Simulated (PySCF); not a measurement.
# One shape, several levels: AsH3 (SMILES [H][As]([H])[H])

Aim: a comparison of 4 runs (PBE/SBKJC, NEVPT2(8,7)/SBKJC, QCISD(T)/SBKJC, CISD/SBKJC) of AsH3. 

The results are computed with PySCF 2.14.0.

2 further runs of the same task are left out: 2 set aside as unsound or not needed.

**Experimental background.**

The values below, all compiled in reference works, refer to gaseous AsH₃ unless AsD₃ is named. The equilibrium As–H distance from microwave and infrared spectroscopy is 1.511 Å, with an equilibrium H–As–H angle of 92.1° [7]; this geometry is the direct counterpart of an optimised structure. Other compiled distances are 152 pm [6] and 1.5192 ± 0.002 Å, the latter being the lower end of a reported range [5]. Other values for the angle are 91.8° [8] and 91.6° [9]. A rotational constant of 3.723 cm⁻¹ is also listed [15], but it is an old value and lies below the usual B₀, near 3.75 cm⁻¹. The dipole moment is given as 0.22 D [13], which agrees with the usual value, and as 0.20 D [14], which is slightly low. The ⁷⁵As quadrupole coupling constant e²Qq is −160.1 ± 0.4 MHz in AsH₃ and −165.9 ± 0.4 MHz in AsD₃ [13]. Both are old values, and later work on AsH₃ gives a magnitude larger by roughly 2 to 3 MHz, well outside the quoted uncertainty.

The fundamentals of AsH₃ are listed as ν₁ = 2116, ν₂ = 905, ν₃ = 2123 and ν₄ = 1003 cm⁻¹ [13]. A second set, from infrared and Raman spectra of the gas, has ν₁ = 2122, ν₂ = 906 and ν₄ = 1005 cm⁻¹ [12]. For ν₁ the lower value is the closer to modern work, while both values of ν₄ are a few cm⁻¹ too high. For AsD₃ the fundamentals are ν₁ = 1523, ν₂ = 660, ν₃ = 1529 and ν₄ = 714 cm⁻¹ [13]. Anharmonicity matters most for the stretches: harmonic frequencies should lie above the observed ones by roughly 90 cm⁻¹ in AsH₃ and by about half as much in AsD₃. Ultraviolet photoelectron spectroscopy gives two sets of energies for ionisation from the 2a₁ orbital, which leaves the ion in its ²A₁ state. The adiabatic values are 9.89 ± 0.01 and 10.06 ± 0.03 eV, and the vertical ones 10.51 ± 0.01 and 10.58 ± 0.02 eV [11]. The adiabatic pair thus differs by 0.17 eV, far more than the stated uncertainties. For the ²E ion state the adiabatic and vertical energies are 11.9 ± 0.1 and 12.9 ± 0.1 eV [11]. The ultraviolet absorption of the neutral molecule has a maximum at 183 nm [10]. The enthalpy of formation from the elements at 298 K is 15.88 kcal/mol [1], also given as 15.9 kcal/mol [2]; at 0 K it is 17.70 kcal/mol [3]. The standard molar entropy at 298.15 K is 222.78 J/(mol K) [4]. The dissociation energy of the H₂As–H bond is listed as 319.2 kJ/mol [10], which is best read as a bond enthalpy near room temperature. A static well depth would be higher by roughly 20 kJ/mol, mainly because zero-point energy is lost when the bond breaks.

Sources

[1] a printed reference work, on standard thermochemical properties of inorganic compounds
[2] a printed reference work, on standard thermodynamic properties of elements and inorganic compounds
[3] a printed reference work, on standard thermochemical data for arsenic and barium compounds
[4] a printed reference work, on thermodynamic functions of common elements and compounds
[5] a printed reference work, on bonding and structure of organoarsenic and organoantimony compounds
[6] a printed reference work, on bonding and hybridisation in main-group hydrides
[7] a printed reference work, on gas-phase structures of small inorganic molecules
[8] a printed reference work, on bond lengths and angles of gas-phase molecules
[9] a printed reference work, on XH stretching frequencies of simple hydrides
[10] a printed reference work, on structure and properties of AH3 type molecules
[11] a printed reference work, on ultraviolet photoelectron ionization energies of small molecules
[12] a printed reference work, on spectroscopy and analysis of organoarsenic and related compounds
[13] a printed reference work, on properties of arsenic, antimony and bismuth trihydrides
[14] a printed reference work, on dipole moments and liquid properties of inorganic substances
[15] a printed reference work, on rotational constants and geometries of four-atomic molecules

This is context; the session makes no direct comparison.

**1. The system as given**

AsH3 has 4 atoms, charge 0, and is taken as a singlet. SMILES: `[H][As]([H])[H]`. One bond was lengthened or shortened from a relaxed shape.

Bond lengths: As1–H2 1.496 Å, As1–H3 1.496 Å, As1–H4 1.795 Å. Angles: H2–As1–H3 89.4°, H2–As1–H4 89.3°, H3–As1–H4 89.1°.

**2. The energy at PBE/SBKJC (core potential) (run 1)**

File job.py:

```python
from pyscf import gto, dft

mol = gto.Mole()
mol.atom = 'As 0.120609 0.213999 0.830271; H 1.341499 0.178759 -0.033649; H -0.457801 1.269539 -0.058039; H -0.629370 -1.036930 -0.215680'
mol.verbose = 3
mol.ecp = {'As': 'sbkjc'}
mol.max_memory = 1860
mol.basis = 'sbkjc'
mol.build()

mf = dft.RKS(mol, xc='pbe')
mf.grids.level = 5
mf.conv_tol = 1e-10
mf.kernel()
if not mf.converged:
    mf = mf.newton().run(mf.mo_coeff, mf.mo_occ)

energy = mf.e_tot
print('E = %.10f Eh' % energy)
```

On the command line:

```sh
$ OMP_NUM_THREADS=1 python job.py
```

The program printed:

```text
converged SCF energy = -7.95475317303337
E = -7.9547531730 Eh
```

Run time: 1.4 s. Hardware: 1 thread of Arm Neoverse V1, shared host; peak memory 0.16 GiB.

**3. The energy at NEVPT2(8,7)/SBKJC (core potential) (run 2)**

File input.py:

```python
import numpy
from pyscf import gto, scf, mp, mcscf, mrpt

molecule = gto.M(
    atom='''
As     0.120609     0.213999     0.830271
H      1.341499     0.178759    -0.033649
H     -0.457801     1.269539    -0.058039
H     -0.629370    -1.036930    -0.215680
''',
    ecp={'As': 'sbkjc'},
    verbose=4,
    spin=0,
    max_memory=1860,
    basis='sbkjc',
)

calc0 = scf.RHF(molecule)
calc0.conv_tol = 1e-10
calc0.kernel()
if not calc0.converged:
    calc0 = calc0.newton().run(calc0.mo_coeff, calc0.mo_occ)

pt = mp.MP2(scf.addons.convert_to_uhf(calc0)).run()
noons, natorbs = mcscf.addons.make_natural_orbitals(pt)
print('natural occupations', numpy.round(noons[:40], 4))
cas = mcscf.CASSCF(calc0, 7, 8)
cas.fix_spin_(ss=0.0)
cas.natorb = True
cas.kernel(natorbs)
e_pt2 = mrpt.NEVPT(cas).kernel()
e_final = cas.e_tot + e_pt2
print('E = %.10f Eh' % e_final)
```

On the command line:

```sh
$ OMP_NUM_THREADS=1 python input.py
```

The program printed:

```text
PySCF version 2.14.0

[... 54 lines left out ...]
converged SCF energy = -7.70957008321449
[... 52 lines left out ...]
1-step CASSCF converged in   2 macro ( 16 JK   5 micro) steps
[... 26 lines left out ...]
CASSCF energy = -7.77547346240651
[... 38 lines left out ...]
Nevpt2 Energy = -0.013694239208109
E = -7.7891677016 Eh
```

Wall time 1.3 s (1 thread of Arm Neoverse V1, shared host); peak memory 0.12 GiB.

Run 3 isn't shown in full; the table further down has it.

**4. A single-point energy at CISD/SBKJC (core potential) (run 4)**

File calc.py:

```python
from pyscf import gto, scf, ci

mol = gto.M(
    atom='''
As   0.120609   0.213999   0.830271
H    1.341499   0.178759  -0.033649
H   -0.457801   1.269539  -0.058039
H   -0.629370  -1.036930  -0.215680
''',
    max_memory=1860,
    ecp={'As': 'sbkjc'},
    verbose=4,
    basis='sbkjc',
)

mf = scf.RHF(mol)
mf.conv_tol = 1e-10
mf.kernel()
if not mf.converged:
    mf = mf.newton().run(mf.mo_coeff, mf.mo_occ)

cisd = ci.CISD(mf)
cisd.kernel()
energy = cisd.e_tot
print('E(%s) = %.9f' % ('CISD', energy))
```

On the command line:

```sh
$ OMP_NUM_THREADS=1 python calc.py
```

The program printed:

```text
PySCF version 2.14.0

[... 54 lines left out ...]
converged SCF energy = -7.70957008321449
[... 1 line left out ...]
******** <class 'pyscf.ci.cisd.RCISD'> ********
CISD nocc = 4, nmo = 14
max_cycle = 50
direct = 0
conv_tol = 1e-09
max_cycle = 50
max_space = 12
lindep = 0
nroots = 1
Init t2, MP2 energy = -0.058455345021933
RCISD converged
E(RCISD) = -7.789157055832614  E_corr = -0.07958697261812551
E(CISD) = -7.789157056
```

Wall time 0.62 s (1 thread of Arm Neoverse V1, shared host); peak memory 0.12 GiB.

**5. All runs side by side**

```csv
run,level,integration grid,active selection,energy (Eh),dipole moment (D) of the reference,HOMO energy (eV),LUMO energy (eV),wall time
1,PBE/SBKJC (core potential),5,–,-7.954753,1.42,-6.85,-1.06,1.4 s
2,"NEVPT2(8,7)/SBKJC (core potential)",–,mp2 natural orbitals,-7.789168,1.14,-10.51,2.98,1.3 s
3,QCISD(T)/SBKJC (core potential),–,–,-7.793447,1.14,-10.51,2.98,0.66 s
4,CISD/SBKJC (core potential),–,–,-7.789157,1.14,-10.51,2.98,0.62 s
```

**6. What came out**

| quantity | value |
| --- | --- |
| run 4: total energy | -7.78916 Eh |
| run 4: dipole moment (Hartree–Fock density) | 1.14 D |
| run 4: HOMO energy (Hartree–Fock orbitals) | -10.51 eV |
| run 4: LUMO energy (Hartree–Fock orbitals) | 2.98 eV |
| run 4: HOMO–LUMO gap (Hartree–Fock orbitals) | 13.50 eV |
| run 4: correlation energy | -79.6 mEh |

All runs together took 4 s, the longest 1.4 s.
